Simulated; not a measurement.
**One shape, several levels: quartet SiH**

Wanted: a comparison of 6 runs (U-r2SCAN0/3-21G, UBLYP/6-311G**, RPA@PBE/6-311G**, UMP2/3-21G, UBCCD(T)/6-311G**, UCCSDT/6-311G**) of quartet SiH. 

Program for the calculation: unnamed code.

66 further runs of the same task are left out: 2 that didn't finish, 64 set aside as unsound or not needed.

**Experimental background.**

Silylidyne, SiH: measured properties of the free radical

All values refer to the gas-phase diatomic molecule and, apart from the plasma measurement, describe its ground state. All are taken from reference works.

Electronic spectroscopy gives the rotational constant of the X ²Π state, B_e = 7.500 cm⁻¹ [5]. For ²⁸SiH this constant corresponds to the compiled bond lengths, which are 1.520 Å [2] and 1.521 Å [3].

For the vibration, molecular spectroscopy gives a harmonic wavenumber ω_e of 2045 cm⁻¹ for ²⁸SiH [4], while another compilation has 2041.8 cm⁻¹ [2]. Both are harmonic constants, so they compare directly with a calculated harmonic frequency and not with an anharmonic fundamental.

Laser-induced fluorescence detects the radical in silane or disilane plasmas, where it is excited from X ²Π to A ²Δ at 413 nm [6]. This corresponds to a photon energy of about 3.0 eV.

The compiled dissociation energy D₀ is 3.06 eV [4]. It is counted from the lowest vibrational level, so a well depth calculated without zero-point energy should be larger by roughly 0.13 eV, which far exceeds the last digit quoted.

Compiled thermochemical data give an enthalpy of formation from the elements of 376.6 ± 8.4 kJ/mol at 298 K [1]. That uncertainty, nearly 0.1 eV, limits how closely the value can test a calculated energy.

Sources

[1] a printed reference work, on enthalpies of formation of free radicals
[2] a printed reference work, on ab initio calculations of small molecule properties
[3] a printed reference work, on bond force constants and lengths of diatomic molecules
[4] a printed reference work, on spectroscopic constants of diatomic molecules
[5] a printed reference work, on spectroscopic constants of diatomic molecules
[6] a printed reference work, on laser-induced fluorescence detection of plasma species

This is context; the session makes no direct comparison.

## 1. The molecule

SiH: 2 atoms, total charge 0, spin state quartet. As SMILES of the parent species, `[SiH]`. The coordinates come from a GFN2-xTB relaxation. That shape belongs to the parent species and isn't relaxed for this state.

Bond lengths: Si1–H2 1.517 Å.

## 2. The energy at U-r2SCAN0/3-21G (run 1)

in.yaml reads:

```yaml
crystal:
  periodic: [false, false, false]
  atoms:
    - {symbol: Si, position_ang: [0.000000, 0.000000, 0.000000]}
    - {symbol: H, position_ang: [0.000000, 0.000000, 1.516560]}
basis:
  gaussian:
    orbitals: 3-21G.json
magnetization:
  spin_polarized: true
  initial_magnetization: 3
accuracy: high
hamiltonian:
  xc: {name: r2SCAN0}
```

The basis set 3-21G is read from a file made from the Basis Set Exchange's data (not shown).

On the command line:

```console
$ dft run in.yaml --threads 1 --pin off --max-ram 2610MiB --events-out events.jsonl --progress --plain --runs-dir runs
```

What it wrote:

```text
Warning: RAYON_NUM_THREADS=1 ignored (pool sized by the plan → 1); use --threads N
Functional definition: r2SCAN0
  name "r2SCAN0"
  parameter a = 0.25
  parameter k0 = 0.174
  parameter k1 = 0.065
  parameter a1 = 4.9479
  exchange = (1 - a)*r2scan_x(k0 = k0, k1 = k1, a1 = a1) + a*exact_x
  correlation = r2scan_c
284 factors; integrals over basis functions are off by at most 2.9e-9 eV
mean field evaluation 1: about -7846.5019 eV, gradient 2.6e0 eV
mean field evaluation 2: about -7846.6237 eV, gradient 1.4e0 eV
mean field evaluation 4: about -7846.6522 eV, gradient 1.7e-1 eV
mean field evaluation 8: about -7846.6510 eV, gradient 5.5e-3 eV
mean field evaluation 16: about -7846.6510 eV, gradient 5.1e-8 eV
mean field -7846.65102801 eV, -288.3591066283 hartree, gradient 5.1e-8 eV, S^2 3.750692; 0 other end points of the search recorded, 0 dependent functions left out
reference -7846.65102914 eV, -288.3591066696 hartree; 9, 6 occupied and 6, 9 virtual orbitals, 284 factors
Total energy: -7846.65102914 eV, -288.3591066696 hartree
```

Wall time 1.6 s (1 thread of Arm Neoverse V2, shared host); peak memory 0.14 GiB.

## 3. The energy at UBLYP/6-311G(d,p) (run 2)

job.yaml reads:

```yaml
crystal:
  periodic: [false, false, false]
  atoms:
    - {symbol: Si, position_ang: [0.000000, 0.000000, 0.000000]}
    - {symbol: H, position_ang: [0.000000, 0.000000, 1.516560]}
basis:
  gaussian:
    orbitals: 6-311G_st__st_-spherical.json
magnetization:
  spin_polarized: true
  initial_magnetization: 3
hamiltonian:
  xc: {name: BLYP}
accuracy: high
```

The basis set 6-311G** is read from a file made from the Basis Set Exchange's data (not shown).

On the command line:

```console
$ dft run job.yaml --threads 1 --pin off --max-ram 2610MiB --events-out events.jsonl --progress --plain --runs-dir runs
```

What it wrote:

```text
Warning: RAYON_NUM_THREADS=1 ignored (pool sized by the plan → 1); use --threads N
Functional definition: BLYP
  name "BLYP"
  parameter beta = 0.0042
  parameter a = 0.04918
  parameter b = 0.132
  parameter c = 0.2533
  parameter d = 0.349
  exchange = b88_x(beta = beta)
  correlation = lyp_c(a = a, b = b, c = c, d = d)
456 factors; integrals over basis functions are off by at most 4.1e-9 eV
mean field evaluation 1: about -7888.8469 eV, gradient 6.9e0 eV
mean field evaluation 2: about -7888.9468 eV, gradient 5.9e0 eV
mean field evaluation 4: about -7889.2444 eV, gradient 3.4e-1 eV
mean field evaluation 8: about -7889.2431 eV, gradient 1.8e-3 eV
mean field evaluation 16: about -7889.2431 eV, gradient 2.2e-8 eV
mean field -7889.24313178 eV, -289.9243375719 hartree, gradient 1.3e-8 eV, S^2 3.750914; 0 other end points of the search recorded, 0 dependent functions left out
reference -7889.24316711 eV, -289.9243388701 hartree; 9, 6 occupied and 23, 26 virtual orbitals, 456 factors
Total energy: -7889.24316711 eV, -289.9243388701 hartree
```

It took 0.8 s on 1 thread of Arm Neoverse V2, shared host; peak memory 0.094 GiB.

## 4. A single-point energy at RPA@PBE/6-311G(d,p) (run 3)

molecule.yaml reads:

```yaml
basis:
  gaussian: {orbitals: 6-311G_st__st_-spherical.json}
crystal:
  periodic: [false, false, false]
  atoms:
    - {symbol: Si, position_ang: [0.000000, 0.000000, 0.000000]}
    - {symbol: H, position_ang: [0.000000, 0.000000, 1.516560]}
magnetization: {spin_polarized: true, initial_magnetization: 3}
hamiltonian: {xc: {name: PBE}}
correlation: {method: rpa, frozen_orbitals: {H: 0, Si: 5}}
accuracy: high
```

The basis set 6-311G** is read from a file made from the Basis Set Exchange's data (not shown).

On the command line:

```console
$ dft run molecule.yaml --threads 1 --pin off --max-ram 2610MiB --events-out events.jsonl --progress --plain --runs-dir runs
```

What it wrote:

```text
Warning: RAYON_NUM_THREADS=1 ignored (pool sized by the plan → 1); use --threads N
Functional definition: PBE
  name "PBE"
  parameter kappa = 0.804
  parameter beta = 0.06672455060314922
  exchange = pbe_x(kappa = kappa, mu = beta*pi^2/3)
  correlation = pbe_c(beta = beta)
456 factors; integrals over basis functions are off by at most 4.1e-9 eV
mean field evaluation 1: about -7884.9309 eV, gradient 6.4e0 eV
mean field evaluation 2: about -7884.9287 eV, gradient 6.4e0 eV
mean field evaluation 4: about -7885.2663 eV, gradient 1.3e0 eV
mean field evaluation 8: about -7885.2825 eV, gradient 1.2e-2 eV
mean field evaluation 16: about -7885.2825 eV, gradient 1.6e-7 eV
mean field -7885.28248998 eV, -289.7787866705 hartree, gradient 7.4e-9 eV, S^2 3.750707; 0 other end points of the search recorded, 0 dependent functions left out
5 core orbitals not correlated: weight in the atoms' cores, before any rotation towards them, 1.000 or more for the frozen orbitals, at most 0.000 for the correlated occupied ones
reference -7874.50259415 eV, -289.3826328054 hartree; 4, 1 occupied and 23, 26 virtual orbitals, 456 factors
Total energy: -7877.85869227 eV, -289.5059671365 hartree
```

Run time: 1 s. Hardware: 1 thread of Arm Neoverse V2, shared host; peak memory 0.12 GiB.

Runs 4 to 5 aren't shown in full; the table further down has their settings and results.

## 5. A single-point energy at UCCSDT/6-311G(d,p) (run 6)

Edit job.yaml of step 3 so:

```diff
@@ -11,4 +11,7 @@
   initial_magnetization: 3
-hamiltonian:
-  xc: {name: BLYP}
+correlation:
+  method: ccsdt
+  frozen_orbitals: {H: 0, Si: 5}
 accuracy: high
+scf:
+  omitted_lower_state_checks: [cluster_reference, increment]
```

The basis set 6-311G** is read from a file made from the Basis Set Exchange's data (not shown).

On the command line:

```console
$ dft run job.yaml --threads 1 --pin off --max-ram 2610MiB --events-out events.jsonl --progress --plain --runs-dir runs
```

What it wrote:

```text
Warning: RAYON_NUM_THREADS=1 ignored (pool sized by the plan → 1); use --threads N
Functional definition: HF
  name "HF"
  exchange = exact_x
  correlation = 0
these checks for a lower state are left out or cut short: cluster_reference, increment
456 factors; integrals over basis functions are off by at most 4.1e-9 eV
mean field evaluation 1: about -7874.2660 eV, gradient 5.7e0 eV
mean field evaluation 2: about -7874.2707 eV, gradient 5.7e0 eV
mean field evaluation 4: about -7874.8350 eV, gradient 9.9e-1 eV
mean field evaluation 8: about -7874.8822 eV, gradient 1.2e-1 eV
mean field -7874.88277605 eV, -289.3966042326 hartree, gradient 1.4e-8 eV, S^2 3.752365; 0 other end points of the search recorded, 0 dependent functions left out
5 core orbitals not correlated: weight in the atoms' cores, before any rotation towards them, 1.000 or more for the frozen orbitals, at most 0.000 for the correlated occupied ones
reference -7874.88277605 eV, -289.3966042326 hartree; 4, 1 occupied and 23, 26 virtual orbitals, 456 factors
second order -1.31098476 eV of doubles, -0.00000000 eV of singles
cycle   1  -1.58423956 eV  change   -2.7e-1 eV  update   4.9e-2
cycle   2  -1.75741277 eV  change   -1.7e-1 eV  update   2.5e-2
cycle   3  -1.78039634 eV  change   -2.3e-2 eV  update   1.1e-2
cycle   4  -1.78458013 eV  change   -4.2e-3 eV  update   4.9e-3
cycle   5  -1.78372365 eV  change    8.6e-4 eV  update   1.9e-3
cycle   6  -1.78402903 eV  change   -3.1e-4 eV  update   5.2e-4
cycle   7  -1.78440749 eV  change   -3.8e-4 eV  update   1.7e-4
cycle   8  -1.78435182 eV  change    5.6e-5 eV  update   6.5e-5
cycle   9  -1.78430749 eV  change    4.4e-5 eV  update   2.7e-5
cycle  10  -1.78432867 eV  change   -2.1e-5 eV  update   8.4e-6
cycle  11  -1.78432868 eV  change   -7.9e-9 eV  update   2.5e-6
cycle  12  -1.78432934 eV  change   -6.6e-7 eV  update   9.1e-7
cycle  13  -1.78432883 eV  change    5.1e-7 eV  update   2.3e-7
cycle  14  -1.78432889 eV  change   -6.0e-8 eV  update   7.2e-8
cycle  15  -1.78432894 eV  change   -5.0e-8 eV  update   2.2e-8
cycle  16  -1.78432894 eV  change    1.5e-9 eV  update   1.3e-8
cycle  17  -1.78432895 eV  change   -2.8e-9 eV  update   5.5e-9
cycle  18  -1.78432895 eV  change   5.1e-10 eV  update   1.4e-9
cycle  19  -1.78432895 eV  change   1.3e-10 eV  update  4.1e-10
Total energy: -7876.66710500 eV, -289.4621771119 hartree
Checks for a lower state left out: cluster_reference, increment
```

Run time: 1.1 s. Hardware: 1 thread of Arm Neoverse V2, shared host; peak memory 0.094 GiB.

## 6. Overview of the runs

| run | level | frozen core orbitals | energy (Eh) | ⟨S²⟩ | wall time |
| --- | --- | --- | --- | --- | --- |
| 1 | U-r2SCAN0/3-21G | – | -288.359107 | 3.751 | 1.6 s |
| 2 | UBLYP/6-311G** | – | -289.924339 | 3.751 | 0.8 s |
| 3 | RPA@PBE/6-311G** | 5 | -289.505967 | 3.751 | 1 s |
| 4 | UMP2/3-21G | 5 | -287.899806 | 3.751 | 0.08 s |
| 5 | UBCCD(T)/6-311G** | 5 | -289.461670 | 3.752 | 0.5 s |
| 6 | UCCSDT/6-311G** | 5 | -289.462177 | 3.752 | 1.1 s |

## 7. Summary of results

```
                                          quantity          value
                               run 6: total energy  -289.46218 Eh
run 6: correlation energy (5 core orbitals frozen)      -65.6 mEh
          run 6: ⟨S²⟩ of the reference determinant          3.752
                              run 6: T1 diagnostic          0.026
```

What this shows: Totals of different functionals can't be ranked against each other. All runs together took 5 s, the longest 1.6 s.
